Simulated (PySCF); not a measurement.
# One shape, several levels: SiH4 (SMILES [SiH4])

Wanted: a comparison of 6 runs (HF/STO-3G, M06-2X/cc-pVTZ, SVWN5/cc-pVTZ, r2SCAN/cc-pVTZ, wB97M-V/cc-pVTZ, CCSD(T)/cc-pVTZ) of SiH4. 

The results are computed with PySCF 2.14.0.

7 further runs of the same task are left out: 1 that didn't finish, 6 set aside as unsound or not needed. Runs told in other sessions of the task aren't counted.

**Experimental background.**

All values here are for the gas-phase molecule and come from reference works, so they suit general comparison rather than fine tests. The Si–H bond length is given as 1.480 ± 0.005 Å [3], with 1.479 Å [1] and 1.481 Å [2] beside it.

The vibrational fundamentals include the symmetric stretch ν₁ (a₁) at 2187.0 cm⁻¹, the antisymmetric stretch ν₃ (t₂) at 2190.6 cm⁻¹ and the bend ν₄ (t₂) at 914.2 cm⁻¹ [7]. Anharmonicity puts the observed stretches roughly 80 cm⁻¹ below harmonic frequencies, far more than the gap between the two.

The standard enthalpy of formation of the gas is 34.3 kJ/mol [4]; another compilation gives 8.2 kcal/mol at 298.15 K [6], which is the same value within rounding. Relative to a static reaction energy from solid silicon and H₂, zero-point motion raises the enthalpy by about 20 kJ/mol, and thermal terms at room temperature lower it by about 10 kJ/mol.

The first ionisation energy is 11.00 ± 0.02 eV [10]. This corresponds to the adiabatic threshold; vertical ionisation lies more than 1 eV higher, because the cation distorts strongly from the tetrahedral shape.

For the Si 2p core level, Rydberg series limits in soft X-ray absorption lie at 107.2 eV (2p₃/₂) and 107.8 eV (2p₁/₂) [9]. The difference of 0.6 eV is the spin-orbit splitting. Photoelectron spectroscopy gives a Si 2p binding energy of 107.1 eV [12], slightly below both limits.

Gas-kinetic measurements give Arrhenius activation energies for hydrogen abstraction. For attack by CF₃ they are 4.9 kcal/mol with SiH₄ and 6.0 kcal/mol with SiD₄; for CH₃ they are 6.9 and 8.2 kcal/mol [8]. Deuteration thus raises the activation energy by 1.1 and 1.3 kcal/mol, in the direction expected from the lower zero-point energy of the Si–D bond. These are fitted rate parameters, not classical barrier heights.

The remaining values are less secure. The bend ν₂ (e) is listed at 974.6 cm⁻¹ [7], a little above the usual value of about 970 cm⁻¹. Stretching frequencies of 2180 cm⁻¹ (symmetric) and 2183 cm⁻¹ (antisymmetric) [1] are old and several cm⁻¹ too low. A formation enthalpy of 30.54 kJ/mol [5] is likewise an older figure, below the now usual 34 kJ/mol. The average dipole polarizability of 5.44 × 10⁻²⁴ cm³ [11] is unusually high, the usual value being about 4.8 × 10⁻²⁴ cm³.

Sources

[1] a printed reference work, on XH stretching frequencies of simple hydrides
[2] a printed reference work, on equilibrium geometries of small hydride molecules
[3] a printed reference work, on bond lengths and angles of inorganic molecules
[4] a printed reference work, on standard thermodynamic data of inorganic substances
[5] a printed reference work, on standard thermochemical data of inorganic and organic substances
[6] a printed reference work, on standard thermochemical properties of inorganic compounds
[7] a printed reference work, on vibrational frequencies of small polyatomic molecules
[8] a printed reference work, on gas-phase hydrogen abstraction by radicals from silanes
[9] a printed reference work, on synchrotron absorption and photoionization spectroscopy of molecules
[10] a printed reference work, on ionisation energies of gas-phase atoms and small molecules
[11] a printed reference work, on average electric dipole polarizabilities of molecules
[12] a printed reference work, on core-level binding energies from photoelectron spectroscopy

This is context; the session makes no direct comparison.

### 1 The system as given

The species is SiH4 (5 atoms), meant as a singlet with charge 0. As SMILES, `[SiH4]`. The Si1–H5 distance was set to 2.672 Å, away from the relaxed value. At this shape a bond of the SMILES string is far longer than usual.

Bond lengths: Si1–H2 1.485 Å, Si1–H3 1.485 Å, Si1–H4 1.485 Å. Angles: H2–Si1–H3 109.5°, H2–Si1–H4 109.5°, H3–Si1–H4 109.5°.

### 2 The energy at HF/STO-3G (run 1)

start.xyz

```xyz
5
H4Si
Si    -0.374786    -1.106999     0.211172
H      0.592814    -1.795399     1.102172
H     -1.705786    -1.062099     0.867272
H     -0.479886    -1.847299    -1.071328
H      0.468500     1.383800    -0.264200
```

input.py

```python
from pyscf import gto, scf

mol = gto.M(
    atom='start.xyz',
    max_memory=1860,
    spin=0,
    basis='sto-3g',
    verbose=3,
)

mf = scf.RHF(mol)
mf.conv_tol = 1e-10
mf.kernel()
if not mf.converged:
    mf = mf.newton().run(mf.mo_coeff, mf.mo_occ)

etot = mf.e_tot
print('E(%s) = %.9f' % ('HF', etot))
```

On the command line:

```sh
OMP_NUM_THREADS=1 python input.py
```

The program printed:

```text
converged SCF energy = -287.657701209543
E(HF) = -287.657701210
```

Wall time 0.64 s (1 thread of Arm Neoverse V1, shared host); peak memory 0.099 GiB.

### 3 A single-point energy at M06-2X/cc-pVTZ (run 2)

job.py

```python
from pyscf import gto, dft

mol = gto.M(
    atom='''
Si    -0.374786    -1.106999     0.211172
H      0.592814    -1.795399     1.102172
H     -1.705786    -1.062099     0.867272
H     -0.479886    -1.847299    -1.071328
H      0.468500     1.383800    -0.264200
''',
    max_memory=1860,
    basis='cc-pvtz',
    verbose=4,
)

myscf = dft.RKS(mol, xc='m06-2x')
myscf.conv_tol = 1e-10
myscf.grids.level = 5
myscf.kernel()
if not myscf.converged:
    myscf = myscf.newton().run(myscf.mo_coeff, myscf.mo_occ)

energy = myscf.e_tot
print('E = %.10f Eh' % energy)
```

On the command line:

```sh
OMP_NUM_THREADS=1 python job.py
```

The program printed:

```text
PySCF version 2.14.0

[... 72 lines left out ...]
converged SCF energy = -291.729115410471
E = -291.7291154105 Eh
```

It took 17 s on 1 thread of Arm Neoverse V1, shared host; peak memory 0.46 GiB.

Runs 3 to 5 aren't shown in full; the table further down has their settings and results.

### 4 The energy at CCSD(T)/cc-pVTZ (run 6)

job.py

```python
from pyscf import gto, scf, cc

system = gto.M(
    atom='''
Si      -0.374786      -1.106999       0.211172
H        0.592814      -1.795399       1.102172
H       -1.705786      -1.062099       0.867272
H       -0.479886      -1.847299      -1.071328
H        0.468500       1.383800      -0.264200
''',
    max_memory=1860,
    verbose=3,
    basis='cc-pvtz',
    spin=0,
    charge=0,
)

mf = scf.RHF(system)
mf.conv_tol = 1e-10
mf.kernel()
if not mf.converged:
    mf = mf.newton().run(mf.mo_coeff, mf.mo_occ)

mycc = cc.CCSD(mf, frozen=5)
mycc.kernel()
e_t = mycc.ccsd_t()
etot = mycc.e_tot + e_t
print('E = %.10f Eh' % etot)
```

On the command line:

```sh
OMP_NUM_THREADS=1 python job.py
```

The program printed:

```text
converged SCF energy = -291.122443518821
E(CCSD) = -291.3162004673446  E_corr = -0.1937569485231455
CCSD(T) correction = -0.0072246885570817
E = -291.3234251559 Eh
```

Wall time 10 s (1 thread of Arm Neoverse V1, shared host); peak memory 0.4 GiB.

### 5 Overview of the runs

```tsv
run	level	integration grid	nlc grid	energy (Eh)	dipole moment (D) of the reference	HOMO energy (eV)	LUMO energy (eV)	wall time
1	HF/STO-3G	–	–	-287.657701	1.31	-5.76	3.95	0.64 s
2	M06-2X/cc-pVTZ	5	–	-291.729115	1.87	-8.07	-1.99	17 s
3	SVWN5/cc-pVTZ	5	–	-290.563958	1.41	-6.46	-3.72	5.7 s
4	r2SCAN/cc-pVTZ	5	–	-291.737191	1.73	-6.61	-3.56	17 s
5	wB97M-V/cc-pVTZ	5	1	-291.721628	2.00	-9.15	-1.06	29 s
6	CCSD(T)/cc-pVTZ	–	–	-291.323425	2.53	-9.24	0.34	10 s
```

### 6 Results

```
                                          quantity          value
                               run 6: total energy  -291.32343 Eh
       run 6: dipole moment (Hartree–Fock density)         2.53 D
        run 6: HOMO energy (Hartree–Fock orbitals)       -9.24 eV
        run 6: LUMO energy (Hartree–Fock orbitals)        0.34 eV
      run 6: HOMO–LUMO gap (Hartree–Fock orbitals)        9.58 eV
run 6: correlation energy (5 core orbitals frozen)     -201.0 mEh
                             run 6: (T) correction      -7.22 mEh
                              run 6: T1 diagnostic          0.033
```

What this shows: Over runs 1, 2, 3, 4, 5 the dipole moment (its size) runs from 1.31 D (HF/STO-3G) to 2.00 D (wB97M-V/cc-pVTZ). The two ends differ in method and basis. Over runs 1, 2, 3, 4, 5 the HOMO–LUMO gap runs from 2.74 eV (SVWN5/cc-pVTZ) to 9.72 eV (HF/STO-3G). Totals of different functionals can't be ranked against each other. In run 6 the T1 diagnostic is large, so a single reference may not serve. In run 1 the basis is minimal, so the values are rough. In all runs a closed-shell determinant meets a far-stretched bond; if it breaks into open shells, such a determinant describes it badly, and no broken-symmetry solution was shown. All runs together took 79 s, the longest 29 s.
